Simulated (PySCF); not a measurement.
# CH6Si (methylsilane) at 5 levels

Aim: a comparison of 5 runs (HF/3-21G, B3LYP/3-21G, B3LYP/6-31G*, BLYP/cc-pVTZ) of CH6Si (methylsilane). The job is set up through a Python script.

Program for the calculation: PySCF 2.14.0.

**What is known from experiment.**

Methylsilane is a symmetric rotor whose threefold axis runs along the C–Si bond. A compilation of rotational spectroscopy gives the rotational constant B, perpendicular to that axis, as 10968.96 MHz [5]. The compiled C–Si bond length is 1.867 Å [4], and the compiled electric dipole moment of the gas-phase molecule is 0.735 D [1].

The gas-phase heat of formation from the elements is listed as −8.0 kcal/mol, a compiled experimental value [3]. For breaking one Si–H bond to give CH₃SiH₂ and H, a reference work lists an enthalpy of 374.9 kJ/mol at 298 K [6]; this is an older value, and later work puts it higher. Zero-point energy, only partly offset by thermal terms, places this enthalpy roughly 20 kJ/mol below the static bond energy.

Fragmentation on ionization was studied in the gas phase by electron impact with the retarding potential difference method. The compiled appearance energies are 11.45 ± 0.05 eV for CH₄Si⁺, formed with loss of H₂, 11.80 ± 0.05 eV for CH₅Si⁺, formed with loss of H, and 14.05 ± 0.05 eV for CH₃Si⁺, formed with loss of H₂ and H [2]. Among these three channels, loss of H₂ thus opens first, 0.35 eV below loss of a hydrogen atom. These energies are onsets of ion formation, not adiabatic reaction energies.

Sources

[1] a printed reference work, on gas-phase electric dipole moments of small molecules
[2] a printed reference work, on ionization and appearance potentials of silicon compounds
[3] a printed reference work, on calculated and experimental heats of formation of molecules
[4] a printed reference work, on pi bonding and geometry of small molecules
[5] a printed reference work, on rotational energy levels of symmetric rotor molecules
[6] a printed reference work, on bond dissociation energies of polyatomic molecules

This is context; the session makes no direct comparison.

## (1) Starting point

CH6Si: 8 atoms, total charge 0, spin state singlet. As SMILES, `C[SiH3]`. Geometry: relaxed at PBE0-D4/def2-TZVP.

Bond lengths: C1–Si2 1.871 Å, C1–H3 1.092 Å, C1–H4 1.092 Å, C1–H5 1.092 Å, Si2–H6 1.488 Å, Si2–H7 1.488 Å, Si2–H8 1.488 Å. Some angles: C1–Si2–H6 110.7°, C1–Si2–H7 110.7°, C1–Si2–H8 110.7°, Si2–C1–H3 110.8°, Si2–C1–H4 110.8°, Si2–C1–H5 110.8°, H6–Si2–H7 108.2°, H6–Si2–H8 108.2°, H7–Si2–H8 108.2°, H3–C1–H4 108.1°.

## (2) Energy and forces at HF/3-21G (run 1)

Input file start.xyz:

```xyz
8
CH6Si
C     -0.181500     0.239740    -0.940300
Si     0.162420    -0.214550     0.841500
H     -1.240470     0.112510    -1.175580
H      0.395470    -0.391420    -1.619800
H      0.086600     1.280720    -1.133860
H     -0.624960     0.646220     1.765390
H      1.605560    -0.040010     1.159870
H     -0.203110    -1.633210     1.102780
```

Input file calc.py:

```python
import pyscf.grad
from pyscf import gto

mol = gto.M(
    atom='start.xyz',
    max_memory=1860,
    basis='3-21g',
    verbose=3,
    charge=0,
)

calc0 = mol.RHF()
calc0.conv_tol = 1e-10
calc0.kernel()
if not calc0.converged:
    calc0 = calc0.newton().run(calc0.mo_coeff, calc0.mo_occ)

etot = calc0.e_tot
print(f'total energy: {etot:.8f} hartree')
grad = calc0.Gradients().kernel()
calc0.analyze()
```

Run with:

```
OMP_NUM_THREADS=1 python calc.py
```

Log:

```text
converged SCF energy = -328.525244276083
total energy: -328.52524428 hartree
--------------- RHF gradients ---------------
         x                y                z
0 C     0.0038278025    -0.0050661180     0.0198589492
1 Si    -0.0030528951     0.0040327792    -0.0158135832
2 H    -0.0049294319    -0.0008844585    -0.0000863908
3 H     0.0030024180    -0.0033312288    -0.0022412816
4 H     0.0015048605     0.0047822834     0.0001153717
5 H     0.0004013848    -0.0004251395    -0.0008592044
6 H    -0.0009076690    -0.0000209120    -0.0005034428
7 H     0.0001535303     0.0009127941    -0.0004704182
----------------------------------------------
**** MO energy ****
MO #1   energy= -68.287575035468   occ= 2
MO #2   energy= -11.1560616599967  occ= 2
MO #3   energy= -6.09954462407431  occ= 2
MO #4   energy= -4.19531727077831  occ= 2
MO #5   energy= -4.1953172518643   occ= 2
MO #6   energy= -4.19489833720677  occ= 2
MO #7   energy= -0.954443369235817 occ= 2
MO #8   energy= -0.710070917966977 occ= 2
MO #9   energy= -0.567054379326383 occ= 2
MO #10  energy= -0.567052352535773 occ= 2
MO #11  energy= -0.46363471037437  occ= 2
MO #12  energy= -0.463634461214452 occ= 2
MO #13  energy= -0.455394029493387 occ= 2
MO #14  energy= 0.178744751345555  occ= 0
MO #15  energy= 0.217048795388517  occ= 0
MO #16  energy= 0.217050315063629  occ= 0
MO #17  energy= 0.302191592088978  occ= 0
MO #18  energy= 0.321422501343324  occ= 0
MO #19  energy= 0.321424179685667  occ= 0
MO #20  energy= 0.340081859298596  occ= 0
MO #21  energy= 0.504606849639204  occ= 0
MO #22  energy= 0.504607438081341  occ= 0
MO #23  energy= 0.505137694588851  occ= 0
MO #24  energy= 0.597913957897537  occ= 0
MO #25  energy= 1.00344695722338   occ= 0
MO #26  energy= 1.00345040312303   occ= 0
MO #27  energy= 1.08286329939397   occ= 0
MO #28  energy= 1.31344575359483   occ= 0
MO #29  energy= 1.31344922927203   occ= 0
MO #30  energy= 1.34340504833553   occ= 0
MO #31  energy= 1.39614128349714   occ= 0
MO #32  energy= 1.40087409393638   occ= 0
MO #33  energy= 1.40087505689077   occ= 0
MO #34  energy= 1.98520315061189   occ= 0
 ** Mulliken atomic charges  **
charge of    0C =     -0.52981
charge of    1Si =      0.56036
charge of    2H =      0.10662
charge of    3H =      0.10662
charge of    4H =      0.10662
charge of    5H =     -0.11680
charge of    6H =     -0.11680
charge of    7H =     -0.11680
Dipole moment(X, Y, Z, Debye): -0.12919,  0.17064, -0.66924
```

Wall time 1.2 s (1 thread of Intel Xeon at 2.70GHz, shared host); peak memory 0.12 GiB.

## (3) Energy and forces at B3LYP/3-21G (run 2)

Input file calc.py:

```python
# C[SiH3]
import pyscf.grad
from pyscf import gto, dft

mol = gto.M(
    atom='''
C       -0.181500       0.239740      -0.940300
Si       0.162420      -0.214550       0.841500
H       -1.240470       0.112510      -1.175580
H        0.395470      -0.391420      -1.619800
H        0.086600       1.280720      -1.133860
H       -0.624960       0.646220       1.765390
H        1.605560      -0.040010       1.159870
H       -0.203110      -1.633210       1.102780
''',
    max_memory=1860,
    verbose=4,
    spin=0,
    basis='3-21g',
)

calc0 = dft.RKS(mol)
calc0.xc = 'b3lyp'
calc0.conv_tol = 1e-10
calc0.grids.level = 5
calc0.kernel()
if not calc0.converged:
    calc0 = calc0.newton().run(calc0.mo_coeff, calc0.mo_occ)

e_final = calc0.e_tot
print('Final energy', e_final)
grad = calc0.Gradients().kernel()
dip = calc0.dip_moment()
pop, q = calc0.mulliken_pop()
```

Run with:

```
OMP_NUM_THREADS=1 python calc.py
```

Log:

```text
PySCF version 2.14.0

[... 72 lines left out ...]
converged SCF energy = -329.462760982498
Final energy -329.462760982498
[... 12 lines left out ...]
Dipole moment(X, Y, Z, Debye): -0.13860,  0.18307, -0.71800
[... 43 lines left out ...]
charge of    7H =     -0.11948
```

Run time: 12 s. Hardware: 1 thread of Intel Xeon at 2.70GHz, shared host; peak memory 0.4 GiB.

Run 3 isn't shown in full; the table further down has it.

## (4) Energy and gradient at B3LYP/6-31G(d) (Cartesian functions) (run 4)

Input file calc.py:

```python
import pyscf.grad
from pyscf import gto, dft

mol = gto.Mole()
mol.atom = '''
C   -0.181500   0.239740  -0.940300
Si   0.162420  -0.214550   0.841500
H   -1.240470   0.112510  -1.175580
H    0.395470  -0.391420  -1.619800
H    0.086600   1.280720  -1.133860
H   -0.624960   0.646220   1.765390
H    1.605560  -0.040010   1.159870
H   -0.203110  -1.633210   1.102780
'''
mol.charge = 0
mol.verbose = 4
mol.max_memory = 1860
mol.basis = '6-31g*'
mol.cart = True
mol.spin = 0
mol.build()

calc0 = dft.RKS(mol)
calc0.xc = 'b3lyp'
calc0.conv_tol = 1e-10
calc0.grids.level = 5
calc0.kernel()
if not calc0.converged:
    calc0 = calc0.newton().run(calc0.mo_coeff, calc0.mo_occ)

e_tot = calc0.e_tot
print('Final energy', e_tot)
grad = calc0.Gradients().kernel()
dip = calc0.dip_moment()
pop, q = calc0.mulliken_pop()
```

Run with:

```
OMP_NUM_THREADS=1 python calc.py
```

Log:

```text
PySCF version 2.14.0

[... 73 lines left out ...]
converged SCF energy = -331.210726574732
Final energy -331.21072657473235
[... 12 lines left out ...]
Dipole moment(X, Y, Z, Debye): -0.15311,  0.20224, -0.79320
[... 55 lines left out ...]
charge of    7H =     -0.07435
```

It took 13 s on 1 thread of Intel Xeon at 2.70GHz, shared host; peak memory 0.49 GiB.

## (5) Energy and forces at BLYP/cc-pVTZ (run 5)

Input file input.xyz:

```xyz
8

C     -0.181500     0.239740    -0.940300
Si     0.162420    -0.214550     0.841500
H     -1.240470     0.112510    -1.175580
H      0.395470    -0.391420    -1.619800
H      0.086600     1.280720    -1.133860
H     -0.624960     0.646220     1.765390
H      1.605560    -0.040010     1.159870
H     -0.203110    -1.633210     1.102780
```

Input file job.py:

```python
from pyscf import gto, dft

mol = gto.M(
    atom='input.xyz',
    spin=0,
    max_memory=1860,
    verbose=3,
    basis='cc-pvtz',
)

myscf = dft.RKS(mol)
myscf.xc = 'blyp'
myscf.conv_tol = 1e-10
myscf.grids.level = 5
myscf.kernel()
if not myscf.converged:
    myscf = myscf.newton().run(myscf.mo_coeff, myscf.mo_occ)

etot = myscf.e_tot
print('Final energy', etot)
grad = myscf.nuc_grad_method().kernel()
myscf.analyze()
```

Run with:

```
OMP_NUM_THREADS=1 python job.py
```

Log:

```text
converged SCF energy = -331.192163319487
[... 13 lines left out ...]
MO #4   energy= -3.46343241844737  occ= 2
[... 17 lines left out ...]
MO #22  energy= 0.176820998619939  occ= 0
[... 17 lines left out ...]
MO #40  energy= 0.617284640395605  occ= 0
[... 17 lines left out ...]
MO #58  energy= 1.18387210602702   occ= 0
[... 17 lines left out ...]
MO #76  energy= 2.17598669955176   occ= 0
[... 17 lines left out ...]
MO #94  energy= 3.08935894268493   occ= 0
[... 17 lines left out ...]
MO #112 energy= 3.67336843752186   occ= 0
[... 17 lines left out ...]
MO #130 energy= 4.14697326251241   occ= 0
[... 17 lines left out ...]
MO #148 energy= 12.2052712081789   occ= 0
[... 9 lines left out ...]
Dipole moment(X, Y, Z, Debye): -0.15314,  0.20227, -0.79333
```

Run time: 52 s. Hardware: 1 thread of Intel Xeon at 2.70GHz, shared host; peak memory 1.7 GiB.

## (6) All runs side by side

| run | level | integration grid | Cartesian functions | energy (Eh) | dipole moment (D) | HOMO energy (eV) | LUMO energy (eV) | wall time |
| --- | --- | --- | --- | --- | --- | --- | --- | --- |
| 1 | HF/3-21G | – | no | -328.525244 | 0.70 | -12.39 | 4.86 | 1.2 s |
| 2 | B3LYP/3-21G | 5 | no | -329.462761 | 0.75 | -8.98 | 1.56 | 12 s |
| 3 | B3LYP/6-31G* (spherical functions) | 5 | no | -331.208240 | 0.83 | -8.84 | 1.13 | 21 s |
| 4 | B3LYP/6-31G* (Cartesian functions) | 5 | yes | -331.210727 | 0.83 | -8.84 | 1.12 | 13 s |
| 5 | BLYP/cc-pVTZ | 5 | no | -331.192163 | 0.83 | -7.78 | 0.06 | 52 s |

## (7) Outcome

| quantity | value |
| --- | --- |
| run 5: total energy | -331.19216 Eh |
| run 5: dipole moment | 0.83 D |
| run 5: HOMO energy | -7.78 eV |
| run 5: LUMO energy | 0.06 eV |
| run 5: HOMO–LUMO gap | 7.84 eV |
| run 5: largest force on an atom | 0.335 eV/Å |

In words: The dipole moment (its size) runs from 0.70 D (HF/3-21G) to 0.83 D (B3LYP/6-31G*). The two ends differ in method and basis. The HOMO–LUMO gap runs from 7.84 eV (BLYP/cc-pVTZ) to 17.26 eV (HF/3-21G). Totals of different functionals can't be ranked against each other. All runs together took 99 s, the longest 52 s.
